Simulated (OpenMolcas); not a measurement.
**SiCl2 (SMILES Cl[Si]Cl): a chain of runs**

Aim: the energy (UHF/STO-3G), then a single-point energy (CASSCF(2,2)/STO-3G), then a single-point energy (CASPT2(2,2)/STO-3G), then a single-point energy (SC-NEVPT2(2,2)/STO-3G), then a single-point energy (MRCI(2,2)/STO-3G) of SiCl2. 

The results are computed with OpenMolcas 26.06.

3 further runs of the same task are left out: 1 for a known fault of the program, 1 that didn't finish, 1 set aside as unsound or not needed.

**What is known from experiment.**

Dichlorosilylene is a bent triatomic molecule with a singlet ground state, ¹A₁. The properties below are for the gas and are quoted from reference works.

Spectroscopy gives a ground-state Si–Cl bond length r₀ of 2.068 Å and a Cl–Si–Cl angle of 101.5° [4]. The r₀ length includes zero-point motion and should exceed the equilibrium length of a static calculation by a few thousandths of an ångström. The symmetric stretch ν₁ lies at 521.6 cm⁻¹ and the bend ν₂ at 200.6 cm⁻¹ [4].

The origin T₀₀ of the transition from the ground state to the excited ¹B₁ state is at 30013.5 cm⁻¹ [4], about 3.7 eV. In the excited state the bond shortens to 2.032 Å and the angle opens to 123.4° [4]. Because the angle changes by 21.9°, a vertical excitation energy calculated at the ground-state geometry lies above T₀₀; the closer counterpart is the energy difference between the two relaxed states, corrected for their zero-point energies. Laser-induced fluorescence detects the molecule in silicon chloride or chlorine plasmas with excitation at 320 nm [5]. That photon energy is about 0.15 eV above the origin, so the wavelength does not mark the origin itself.

For the standard enthalpy of formation of the gas, one compilation lists −171 ± 3 kJ/mol from mass spectrometry, −167 kJ/mol from tensimetric work and −163 ± 2 kJ/mol from flow, static and equilibrium measurements [1]. Other compiled values are −169 ± 3 kJ/mol at 298 K [3] and −165.64 kJ/mol [2]. These values span 8 kJ/mol, and the stated error ranges of the two extremes do not overlap. They can expose a gross error in a calculated enthalpy but are not a fine test.

Sources

[1] a printed reference work, on structures and heats of formation of silylenes
[2] a printed reference work, on thermochemical and exergy tables of inorganic chemicals
[3] a printed reference work, on enthalpies of formation of free radicals
[4] a printed reference work, on spectroscopy of triatomic heavy carbene analogs
[5] a printed reference work, on laser-induced fluorescence detection of plasma species

This is context; the session makes no direct comparison.

### Step 1. The system as given

SiCl2 has 3 atoms, charge 0, and is taken as a singlet. As SMILES, `Cl[Si]Cl`. The Si1–Cl3 distance was set to 3.591 Å, away from the relaxed value. At this shape a bond of the SMILES string is far longer than usual.

Bond lengths: Si1–Cl2 2.052 Å. A long bond or contact: Si1–Cl3 3.591 Å.

### Step 2. A single-point energy at UHF/STO-3G (run 1)

struct.xyz reads:

```xyz
3

Si     1.199040    -0.031579    -1.840271
Cl     2.775530    -0.043569    -0.526851
Cl    -1.586770     0.025890     0.425270
```

step1.inp reads:

```
* Cl2Si Hartree-Fock
&GATEWAY
BasLib
$CurrDir
Coord
struct.xyz
Basis
STO-3G
Group
NoSym
&SEWARD
&SCF
UHF
Scramble
0.25
PrOrbitals
1 1
```

The basis set STO-3G is read from a file made from the Basis Set Exchange's data (not shown).

Command:

```
export MOLCAS_MEM=1860
pymolcas step1.inp > step1.log
```

Log:

```text
--- Start Module: gateway ---
[...]
--- Stop Module: gateway /rc=_RC_ALL_IS_WELL_ ---
--- Start Module: seward ---
[...]
      Basis functions           27
--- Stop Module: seward /rc=_RC_ALL_IS_WELL_ ---
--- Start Module: scf ---
[...]
       Convergence after  48 Iterations
[...]
::    Total SCF energy                              -1194.7087105730
[...]
      Total spin, S                                     0.5898909346
[...]
      Total electronic charge=   48.000000
      Total            charge=   -0.000000
[...]
      Dipole Moment (debye):
      Origin of the operator (angstrom)=    0.7671   -0.0153   -0.5621
                   X= -1.5697E+00               Y=  3.3232E-03               Z= -2.3951E+00           Total=  2.8636E+00
      Quadrupole Moment (debye*angstrom):
[...]
--- Stop Module: scf /rc=_RC_ALL_IS_WELL_ ---
[...]
```

Run time: 2.6 s. Hardware: 1 thread of Arm Neoverse V1, shared host; peak memory 0.37 GiB.

### Step 3. A single-point energy at CASSCF(2,2)/STO-3G (run 2)

struct.xyz is that of step 2.

step2.inp reads:

```
* Cl2Si CASSCF
>>> EXPORT MOLCAS_PRINT=2

&GATEWAY
  BasLib=$CurrDir
  Coord=struct.xyz
  Basis=STO-3G
  Group=NoSym

&SEWARD

&RASSCF
  FileOrb=$CurrDir/step1.UnaOrb
  Spin=1
  Nactel=2 0 0
  Inactive=23
  Ras2=2
  OrbListing=Nothing
```

The basis set STO-3G is read from a file made from the Basis Set Exchange's data (not shown).

Command:

```
export MOLCAS_MEM=1860
pymolcas step2.inp > step2.log
```

Log:

```text
--- Start Module: gateway ---
[...]
--- Stop Module: gateway /rc=_RC_ALL_IS_WELL_ ---
--- Start Module: seward ---
[...]
      Basis functions           27
--- Stop Module: seward /rc=_RC_ALL_IS_WELL_ ---
--- Start Module: rasscf ---
[...]
      Number of active orbitals                  2
[...]
      Spin quantum number                      0.0
[...]
      Active orbitals                            2
[...]
      Number of CSFs                             3
[...]
      Number of root(s) required                 1
[...]
      Convergence after  8 iterations
[...]
      printout of CI-coefficients larger than  0.05 for root  1
      energy=   -1194.713205
      conf/sym  11     Coeff  Weight
             1  20  -0.85717 0.73474
             3  02   0.51504 0.26526
      Natural orbitals and occupation numbers for root  1
      sym 1:   1.469473   0.530527
      ************************************************************************************************************************
      *                                                    Final results                                                     *
[...]
::    RASSCF root number  1 Total energy:  -1194.71320534
[...]
      Total electronic charge=   48.000000
      Total            charge=   -0.000000
[...]
      Dipole Moment (debye):
      Origin of the operator (angstrom)=    0.7671   -0.0153   -0.5621
                   X= -9.9355E-01               Y= -7.6858E-03               Z= -2.7565E+00           Total=  2.9301E+00
      Quadrupole Moment (debye*angstrom):
[...]
--- Stop Module: rasscf /rc=_RC_ALL_IS_WELL_ ---
[...]
```

Run time: 1.7 s. Hardware: 1 thread of Arm Neoverse V1, shared host; peak memory 0.37 GiB.

### Step 4. The energy at CASPT2(2,2)/STO-3G (run 3)

struct.xyz is that of step 3.

step3.inp reads:

```
&GATEWAY
  BasLib
  $CurrDir
  Coord
  struct.xyz
  Basis
  STO-3G
  Group
  NoSym

&SEWARD

&RASSCF
  FileOrb
  $CurrDir/step2.RasOrb
  Spin
  1
  Nactel
  2 0 0
  Inactive
  23
  Ras2
  2
  OrbListing
  Nothing

&CASPT2
  Imaginary
  0.1
  Frozen
  15
```

The basis set STO-3G is read from a file made from the Basis Set Exchange's data (not shown).

Command:

```
export MOLCAS_MEM=1860
pymolcas step3.inp > step3.log
```

Log:

```text
--- Start Module: gateway ---
[...]
--- Stop Module: gateway /rc=_RC_ALL_IS_WELL_ ---
[...]
      Basis functions           27
[...]
--- Start Module: rasscf ---
[...]
      Number of active orbitals                  2
[...]
      Spin quantum number                      0.0
[...]
      Active orbitals                            2
[...]
      Number of CSFs                             3
[...]
      Number of root(s) required                 1
[...]
      Convergence after  4 iterations
[...]
      printout of CI-coefficients larger than  0.05 for root  1
      energy=   -1194.713205
      conf/sym  11     Coeff  Weight
             1  20  -0.85717 0.73474
             3  02   0.51504 0.26526
      Natural orbitals and occupation numbers for root  1
      sym 1:   1.469473   0.530527
      ************************************************************************************************************************
      *                                                    Final results                                                     *
[...]
::    RASSCF root number  1 Total energy:  -1194.71320535
[...]
      Total electronic charge=   48.000000
      Total            charge=   -0.000000
[...]
      Dipole Moment (debye):
      Origin of the operator (angstrom)=    0.7671   -0.0153   -0.5621
                   X= -9.9372E-01               Y= -7.6842E-03               Z= -2.7566E+00           Total=  2.9302E+00
      Quadrupole Moment (debye*angstrom):
[...]
--- Stop Module: rasscf /rc=_RC_ALL_IS_WELL_ ---
--- Start Module: caspt2 ---
[...]
 ###    WARNING: User changed nr of frozen orbitals.                         ###
 ###############################################################################
[...]
      E2 (Variational):          -0.0244370257
      Total energy:           -1194.7376423776
[...]
      Reference weight:           0.98205
[...]
::    CASPT2 Root  1     Total energy:  -1194.73764238
[...]
--- Stop Module: caspt2 /rc=_RC_ALL_IS_WELL_ ---
[...]
```

It took 1.8 s on 1 thread of Arm Neoverse V1, shared host; peak memory 0.37 GiB.

### Step 5. The energy at SC-NEVPT2(2,2)/STO-3G (run 4)

struct.xyz is that of step 4.

step4.inp reads:

```
* Cl2Si NEVPT2
>>> EXPORT MOLCAS_PRINT=2

&GATEWAY
 BasLib=$CurrDir
 Coord=struct.xyz
 Basis=STO-3G
 Group=NoSym

&SEWARD

&RASSCF
 FileOrb=$CurrDir/step2.RasOrb
 Spin=1
 Nactel=2 0 0
 Inactive=23
 Ras2=2
 OrbListing=Nothing

&CASPT2
 SC-NEVPT2
 Frozen=15
```

The basis set STO-3G is read from a file made from the Basis Set Exchange's data (not shown).

Command:

```
export MOLCAS_MEM=1860
pymolcas step4.inp > step4.log
```

Log:

```text
--- Start Module: gateway ---
[...]
--- Stop Module: gateway /rc=_RC_ALL_IS_WELL_ ---
[...]
      Basis functions           27
[...]
--- Start Module: rasscf ---
[...]
      Number of active orbitals                  2
[...]
      Spin quantum number                      0.0
[...]
      Active orbitals                            2
[...]
      Number of CSFs                             3
[...]
      Number of root(s) required                 1
[...]
      Convergence after  4 iterations
[...]
      printout of CI-coefficients larger than  0.05 for root  1
      energy=   -1194.713205
      conf/sym  11     Coeff  Weight
             1  20  -0.85717 0.73474
             3  02   0.51504 0.26526
      Natural orbitals and occupation numbers for root  1
      sym 1:   1.469473   0.530527
      ************************************************************************************************************************
      *                                                    Final results                                                     *
[...]
::    RASSCF root number  1 Total energy:  -1194.71320535
[...]
      Total electronic charge=   48.000000
      Total            charge=   -0.000000
[...]
      Dipole Moment (debye):
      Origin of the operator (angstrom)=    0.7671   -0.0153   -0.5621
                   X= -9.9372E-01               Y= -7.6842E-03               Z= -2.7566E+00           Total=  2.9302E+00
      Quadrupole Moment (debye*angstrom):
[...]
--- Stop Module: rasscf /rc=_RC_ALL_IS_WELL_ ---
--- Start Module: caspt2 ---
[...]
 ###    WARNING: User changed nr of frozen orbitals.                         ###
 ###############################################################################
[...]
      E2 (Variational):          -0.0239079073
[...]
      E2 (Variational):          -0.0238814899
      Total energy:           -1194.7370868418
[...]
      Reference weight:           0.98285
[...]
::    SC-NEVPT2 Root  1     Total energy:  -1194.73708684
[...]
--- Stop Module: caspt2 /rc=_RC_ALL_IS_WELL_ ---
[...]
```

Wall time 1.8 s (1 thread of Arm Neoverse V1, shared host); peak memory 0.37 GiB.

### Step 6. A single-point energy at MRCI(2,2)/STO-3G (run 5)

struct.xyz is that of step 5.

step5.input reads:

```
* Cl2Si MRCI
&gateway
baslib = $CurrDir
coord = struct.xyz
basis = STO-3G
group = NoSym
&seward
&rasscf
fileorb = $CurrDir/step2.RasOrb
spin = 1
nactel = 2 0 0
inactive = 23
ras2 = 2
orblisting = Nothing
&motra
lumorb
frozen = 15
&guga
electrons = 18
spin = 1
inactive = 8
active = 2
ciall = 1
&mrci
sdci
```

The basis set STO-3G is read from a file made from the Basis Set Exchange's data (not shown).

Command:

```
export MOLCAS_MEM=1860
pymolcas step5.input > step5.log
```

Log:

```text
--- Start Module: gateway ---
[...]
--- Stop Module: gateway /rc=_RC_ALL_IS_WELL_ ---
[...]
      Basis functions           27
[...]
      Number of active orbitals                  2
[...]
      Spin quantum number                      0.0
[...]
      Active orbitals                            2
[...]
      Number of CSFs                             3
[...]
      Number of root(s) required                 1
[...]
      Convergence after  4 iterations
[...]
      printout of CI-coefficients larger than  0.05 for root  1
      energy=   -1194.713205
      conf/sym  11     Coeff  Weight
             1  20  -0.85717 0.73474
             3  02   0.51504 0.26526
      Natural orbitals and occupation numbers for root  1
      sym 1:   1.469473   0.530527
      ************************************************************************************************************************
      *                                                    Final results                                                     *
[...]
::    RASSCF root number  1 Total energy:  -1194.71320535
[...]
      Dipole Moment (debye):
      Origin of the operator (angstrom)=    0.7671   -0.0153   -0.5621
                   X= -9.9372E-01               Y= -7.6842E-03               Z= -2.7566E+00           Total=  2.9302E+00
      Quadrupole Moment (debye*angstrom):
[...]
      *** WARNING: Default frozen orbitals is overwritten by user input.
      *** Default values:  12
[...]
--- Start Module: guga ---
[...]
--- Stop Module: guga /rc=_RC_ALL_IS_WELL_ ---
--- Start Module: mrci ---
[...]
       (But an ACPF correction will be computed)
       USE THE DEFAULT ACPF G-VALUE GFAC=  0.11111111111111110
[...]
                      CI ENERGY: -1194.74765348
[...]
                ACPF CORRECTION:    -0.00138667
[...]
      Total electronic charge=   48.000000
      Total            charge=   -0.000000
[...]
     ACPF CORRECTION:     -0.00138667
[...]
  CI State   1     Total energy:  -1194.74765348     QDav:     -0.00156789     QACPF:     -0.00138667
[...]
--- Stop Module: mrci /rc=_RC_ALL_IS_WELL_ ---
[...]
```

It took 2 s on 1 thread of Arm Neoverse V1, shared host; peak memory 0.37 GiB.

### Step 7. What came out

| quantity | value |
| --- | --- |
| run 1, UHF/STO-3G: total energy | -1194.70871 Eh |
| run 1, UHF/STO-3G: dipole moment | 2.86 D |
| run 1, UHF/STO-3G: HOMO energy | -5.33 eV |
| run 1, UHF/STO-3G: LUMO energy | 1.64 eV |
| run 1, UHF/STO-3G: HOMO–LUMO gap | 6.97 eV |
| run 1, UHF/STO-3G: ⟨S²⟩ | 0.938 |
| run 2, CASSCF(2,2)/STO-3G: total energy | -1194.71321 Eh |
| run 2, CASSCF(2,2)/STO-3G: dipole moment (CASSCF density) | 2.93 D |
| run 3, CASPT2(2,2)/STO-3G: total energy | -1194.73764 Eh |
| run 3, CASPT2(2,2)/STO-3G: dipole moment (CASSCF density) | 2.93 D |
| run 4, SC-NEVPT2(2,2)/STO-3G: total energy | -1194.73709 Eh |
| run 4, SC-NEVPT2(2,2)/STO-3G: dipole moment (CASSCF density) | 2.93 D |
| run 5, MRCI(2,2)/STO-3G: total energy | -1194.74765 Eh |
| run 5, MRCI(2,2)/STO-3G: dipole moment (CASSCF density) | 2.93 D |

**Reading.** ⟨S²⟩ (run 1, UHF/STO-3G) is 0.94 where a pure singlet has 0.00: the reference is spin-contaminated. Mulliken charges (run 2, CASSCF(2,2)/STO-3G) run from -0.43 on Cl2 to +0.52 on Si1. Mulliken charges (run 3, CASPT2(2,2)/STO-3G) of the CASSCF density run from -0.43 on Cl2 to +0.52 on Si1; they depend strongly on the basis. Mulliken charges (run 5, MRCI(2,2)/STO-3G) of the CASSCF density run from -0.43 on Cl2 to +0.52 on Si1.
